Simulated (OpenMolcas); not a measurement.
**PH (SMILES [PH]) at ROHF/6-31G(d) (spherical functions)**

Aim: a single-point energy of PH. 

The calculation is run with OpenMolcas 26.06.

3 further runs of the same task are left out: 3 set aside as unsound or not needed.

**Experimental background.**

The values here are for the free PH radical in the gas phase and its deuterated form PD, all taken from reference works. For the X ³Σ⁻ ground state, an equilibrium P–H bond length of 1.422 Å is tabulated [2]. Rotational analysis of the emission bands of ³¹P²H gives r₀ = 1.429 Å in the same state and 1.461 Å in the excited A ³Π state [3], so the bond lengthens by 0.032 Å on excitation. The r₀ values are effective lengths for the lowest vibrational level and include zero-point motion, which makes them longer than the equilibrium length by roughly 0.01 Å.

The rotational constants B₀, from the electronic emission spectrum, are 8.412 cm⁻¹ (X ³Σ⁻) and 8.025 cm⁻¹ (A ³Π) for ³¹P¹H, and 4.363 and 4.175 cm⁻¹ for the same two states of ³¹P²H [3]. Deuteration nearly halves B₀ because it almost doubles the reduced mass, while the drop from X to A in both isotopologues reflects the longer bond of the excited state. These constants also refer to the lowest vibrational level, and so lie slightly below the equilibrium constants.

The harmonic frequency ωₑ of the ground state is tabulated as 2380 cm⁻¹ [2], but this is an old value, and later measurements give about 2365 cm⁻¹. The electron affinity of the neutral radical is 1.03 eV [1].

Sources

[1] a printed reference work, on molecular dipole moments, polarizabilities and electron affinities
[2] a printed reference work, on ab initio calculations of small molecule properties
[3] a printed reference work, on spectroscopic constants of diatomic molecules

This is context; the session makes no direct comparison.

### Step 1. Starting point

PH: 2 atoms, total charge 0, spin state triplet. As SMILES, `[PH]`. The P1–H2 distance was set to 2.857 Å, away from the relaxed value.

### Step 2. The energy at ROHF/6-31G(d) (spherical functions)

step1.inp reads:

```
&GATEWAY
  BASLIB
  $CurrDir
  BASISSET
  P.6-31Gs....
  P1 0.000000 0.000000 -1.442920 angstrom
  End of Basis
  BASISSET
  H.6-31Gs....
  H2 0.000000 0.000000 1.413680 angstrom
  End of Basis

&SEWARD

&SCF
  UHF
  SPIN
  3
  PRORBITALS
  1 1

&RASSCF
  FILEORB
  $Project.UnaOrb
  SPIN
  3
  NACTEL
  2 0 0
  INACTIVE
  7
  RAS2
  2
  OUTORBITALS
  Canonical
  ORBLISTING
  Nothing
```

The basis set 6-31G* is read from a file made from the Basis Set Exchange's data (not shown).

The run is started by

```
$ export MOLCAS_MEM=1860
$ pymolcas step1.inp > step1.log
```

Standard output:

```text
--- Start Module: gateway ---

                                              &GATEWAY

                       available to each process: 1.9 GB of memory, 1 thread

 Basis Set     1 Label: P.6-31GS....
 Basis set is read from library:.
 basistype.tbl is not found

 Basis Set     2 Label: H.6-31GS....
 Basis set is read from library:.
 basistype.tbl is not found

++    Symmetry information:
      ---------------------

                    Character Table for C1

                             E
                    a        1  x, y, xy, Rz, z, xz, Ry, yz, Rx, I
--

++    Basis set information:
      ----------------------

      Basis set label: P.6-31GS.........

      Electronic valence basis set:
      ------------------
      Associated Effective Charge  15.000000 au
      Associated Actual Charge     15.000000 au
      Nuclear Model: Point charge

      Shell  nPrim  nBasis  Cartesian Spherical Contaminant
         s      16       4        X
         p      10       3        X
         d       1       1                 X

      Basis set label: H.6-31GS.........

      Electronic valence basis set:
      ------------------
      Associated Effective Charge   1.000000 au
      Associated Actual Charge      1.000000 au
      Nuclear Model: Point charge

      Shell  nPrim  nBasis  Cartesian Spherical Contaminant
         s       4       2        X
--

++    Molecular structure info:
      -------------------------

                    ************************************************
                    **** Cartesian Coordinates / bohr, angstrom ****
                    ************************************************

     Center  Label                x              y              z                     x              y              z
        1      P1               0.000000       0.000000      -2.726724              0.000000       0.000000      -1.442920
        2      H2               0.000000       0.000000       2.671468              0.000000       0.000000       1.413680
--

            Nuclear Potential Energy              2.77870831 au

--- Stop Module: gateway /rc=_RC_ALL_IS_WELL_ ---

--- Start Module: seward ---

                                              &SEWARD

                       available to each process: 1.9 GB of memory, 1 thread

               SEWARD will generate:
                  Multipole Moment integrals up to order  2
                  Kinetic Energy integrals
                  Nuclear Attraction integrals (point charge)
                  One-Electron Hamiltonian integrals
                  Velocity integrals
                  Orbital angular momentum around (  0.0000   0.0000  -2.5566 )
                  Velocity quadrupole around (  0.0000   0.0000  -2.5566 )
                  Two-Electron Repulsion integrals

                   Integrals are discarded if absolute value <: 1.00E-14
                   Integral cutoff threshold is set to       <: 1.00E-16

            Nuclear Potential Energy              2.77870831 au

      Basis set specifications :
      Symmetry species         a
      Basis functions           20

--- Stop Module: seward /rc=_RC_ALL_IS_WELL_ ---

--- Start Module: scf ---

                                                &SCF

                       available to each process: 1.9 GB of memory, 1 thread

++    Input section:
      --------------

      Header of the integral files:

      Cartesian coordinates in angstrom:
      -----------------------------------------------------
      No.  Label        X            Y            Z
      -----------------------------------------------------
       1   P1         0.00000000   0.00000000  -1.44292000
       2   H2         0.00000000   0.00000000   1.41368000
      -----------------------------------------------------
      Nuclear repulsion energy =    2.77870831
--

++    Orbital specifications:
      -----------------------

      Symmetry species               1
                                     a
      Frozen orbitals                0
      Start temperature = 0.500
      End temperature   = 0.010
      Temperature Factor= 0.460
      Deleted orbitals               0
      Total number of orbitals      20
      Number of basis functions     20
--

      Molecular charge                           0.000

++    Optimization specifications:
      ----------------------------

      SCF Algorithm: Conventional USCF
      D(i)-D(i-1) density differences are used
      Number of density matrices in core                 5
      Maximum number of NDDO SCF iterations            400
      Maximum number of HF SCF iterations              400
      Threshold for SCF energy change             1.00E-09
      Threshold for density matrix                1.00E-04
      Threshold for Fock matrix                   1.50E-04
      Threshold for linear dependence             1.00E-09
      Threshold at which DIIS is turned on        1.50E-01
      Maximum depth in the DIIS procedure                5
      Maximum depth in the BFGS Hessian update          30
      Threshold at which QNR/C2DIIS is turned on  7.50E-02
      Threshold for Norm(delta) (QNR/C2DIIS)      1.00E-03
      All orbitals punched on: UHFORB
--

      Input vectors read from INPORB
      Orbital file label: *Guess orbitals

++ Convergence information
                               UHF SCF        iterations: Energy and convergence statistics

Iter     Tot. SCF        One-elec.       Two-elec.     Energy      Max Dij or  Max Fij      DNorm      TNorm      AccCon     Time
         Energy          Energy          Energy        Change      Delta Norm                                                in Sec.
   1  -340.225856062  -475.032236166   132.027671794   0.00E+00    6.73E-02*   1.45E+00*    5.39E+00   6.09E+01   None         0.
[... 17 lines left out ...]
       Convergence after  18 Iterations
[... 3 lines left out ...]
 *                                             SCF/KS-DFT Program, Final results                                             *
 *                                                       Final Results                                                       *
[... 73 lines left out ...]
      Title: Natural orbitals
[... 18 lines left out ...]
      Dipole Moment (debye):
[... 31 lines left out ...]
      Nuclear repulsion energy =    2.77870831
[... 4 lines left out ...]
      Number of closed shell electrons          14
      Number of electrons in active shells       2
      Max number of holes in RAS1 space          0
      Max nr of electrons in RAS3 space          0
      Number of inactive orbitals                7
      Number of active orbitals                  2
      Number of secondary orbitals              11
      Spin quantum number                      1.0
      State symmetry                             1
--

++    Orbital specifications:
      -----------------------

      Symmetry species                           1
                                                 a
      Frozen orbitals                            0
      Inactive orbitals                          7
      Active orbitals                            2
      RAS1 orbitals                              0
      RAS2 orbitals                              2
      RAS3 orbitals                              0
      Secondary orbitals                        11
      Deleted orbitals                           0
      Number of basis functions                 20
--

++    CI expansion specifications:
      ----------------------------

      Number of CSFs                             1
      Number of determinants                     1
      Number of root(s) required                 1
      Root chosen for geometry opt.              1
      CI root used                               1

      highest root included in the CI            1
      max. size of the explicit Hamiltonian      1
--

++    Optimization specifications:
      ----------------------------

      RASSCF algorithm: Conventional
      Maximum number of macro iterations       200
      Maximum number of SX iterations          100
      Threshold for RASSCF energy            1.000E-08
      Threshold for max MO rotation          1.000E-01
      Threshold for max BLB element          1.000E-04
      Level shift parameter                  5.000E-01
      Make Quasi-Newton update
--

      The MO-coefficients are taken from the file:
      step1.UnaOrb
      Title:UHF natural orbitals

      Total molecular charge    0.00

      ************************************************************************************************************************
      *                                            Wave function control section                                             *
      ************************************************************************************************************************

                                         RASSCF iterations: Energy and convergence statistics
                                         ----------------------------------------------------

          iter iter root      energy       change     param      element    value   shift minimum  type update hh:mm:ss
 Nr of preliminary CI iterations:   1
        1   1    7    1  -341.07763259    0.00E+00   2.69E-02    7  15 1 -7.87E-02*  0.36   0.00    SX    NO    0:00:00
        2   1    7    1  -341.08587272   -8.24E-03* -1.21E-02    7  12 1  3.00E-02*  0.36   0.00    SX    NO    0:00:00
        3   1    6    1  -341.08782777   -1.96E-03* -7.82E-03    7  12 1  1.46E-02*  0.36   0.00    SX    NO    0:00:00
[... 7 lines of this table left out ...]
       11   1    3    1  -341.08874051   -7.64E-10  -5.97E-06    7  12 1  6.13E-06   0.37   1.30    QN   YES    0:00:00
      Convergence after 11 iterations
       12   1    3    1  -341.08874051   -1.12E-10  -5.97E-06    7  15 1  2.51E-06   0.37   1.30    QN   YES    0:00:00

      ************************************************************************************************************************
                                                      Wave function printout:
                       occupation of active orbitals, and spin coupling of open shells (u,d: Spin up or down)
      ************************************************************************************************************************

      Note: transformation to natural orbitals
      has been made, which may change the order of the CSFs.

      printout of CI-coefficients larger than  0.05 for root  1
      energy=    -341.088741
      conf/sym  11     Coeff  Weight
             1  uu   1.00000 1.00000

      Natural orbitals and occupation numbers for root  1
      sym 1:   1.000000   1.000000

      ************************************************************************************************************************
      *                                                    Final results                                                     *
      ************************************************************************************************************************

++    Final optimization conditions:
      ------------------------------

      Average CI energy                            -341.08874051
      RASSCF energy for state  1                   -341.08874051
      Super-CI energy                                -0.00000000
      RASSCF energy change                           -0.00000000
      Max change in MO coefficients              -7.385E-06
      Max non-diagonal density matrix element    -5.973E-06
      Maximum BLB matrix element                  2.507E-06
      (orbital pair   7,  15 in symmetry   1)
      Norm of electronic gradient            4.582E-06
--

      Final state energy(ies):
      ------------------------

::    RASSCF root number  1 Total energy:   -341.08874051
      Von Neumann Entropy (Root   1) =  1.00000

      Mulliken population analysis for root number:  1
      -----------------------------------------------

++    Molecular charges:
      ------------------

      Mulliken charges per centre
      ---------------------------

                P1      H2
      Total   14.8986  1.1014

      N-E      0.1014 -0.1014

      Total electronic charge=   16.000000

      Total            charge=   -0.000000
--

      Expectation values of various properties for root number:  1
      -----------------------------------------------------------

++    Molecular properties:
      ---------------------

      Charge (e):
                      =   -0.0000
      Dipole Moment (debye):
      Origin of the operator (angstrom)=    0.0000    0.0000   -1.3529
                   X= -4.8586E-13               Y= -1.8373E-13               Z= -1.7748E+00           Total=  1.7748E+00
      Quadrupole Moment (debye*angstrom):
      Origin of the operator (angstrom)=    0.0000    0.0000   -1.3529
                  XX= -1.5002E+01              XY=  2.2225E-14              XZ= -8.0516E-13              YY= -1.5002E+01
                  YZ= -8.3609E-13              ZZ= -1.8122E+01
      In traceless form (debye*angstrom)
                  XX=  1.5599E+00              XY=  3.3337E-14              XZ= -1.2077E-12              YY=  1.5599E+00
                  YZ= -1.2541E-12              ZZ= -3.1198E+00
--

      Mulliken spin population analysis for root number:  1
      ---------------------------------------------------

++    Molecular charges:
      ------------------

      Mulliken spin population per centre
      ---------------------------

                P1      H2
      Total    2.0000  0.0000

      Total electronic spin=    2.000000
--

      Canonical orbitals are written to the RASORB file
      Natural orbitals for root   1 are written to the RASORB.1 file
      Spin density orbitals for root   1 are written to the SPDORB.1 file

--- Stop Module: rasscf /rc=_RC_ALL_IS_WELL_ ---

.##################.
.# Happy landing! #.
.##################.

    Timing: Wall=2.13 User=1.64 System=0.47
```

Wall time 2.4 s (1 thread of Arm Neoverse V2, shared host); peak memory 0.37 GiB.

### Step 3. Outcome

Level: ROHF/6-31G* (spherical functions).

| quantity | value |
| --- | --- |
| total energy | -341.08874 Eh |
| dipole moment | 1.77 D |

**Reading.** The run may have ended on a state above the lowest.
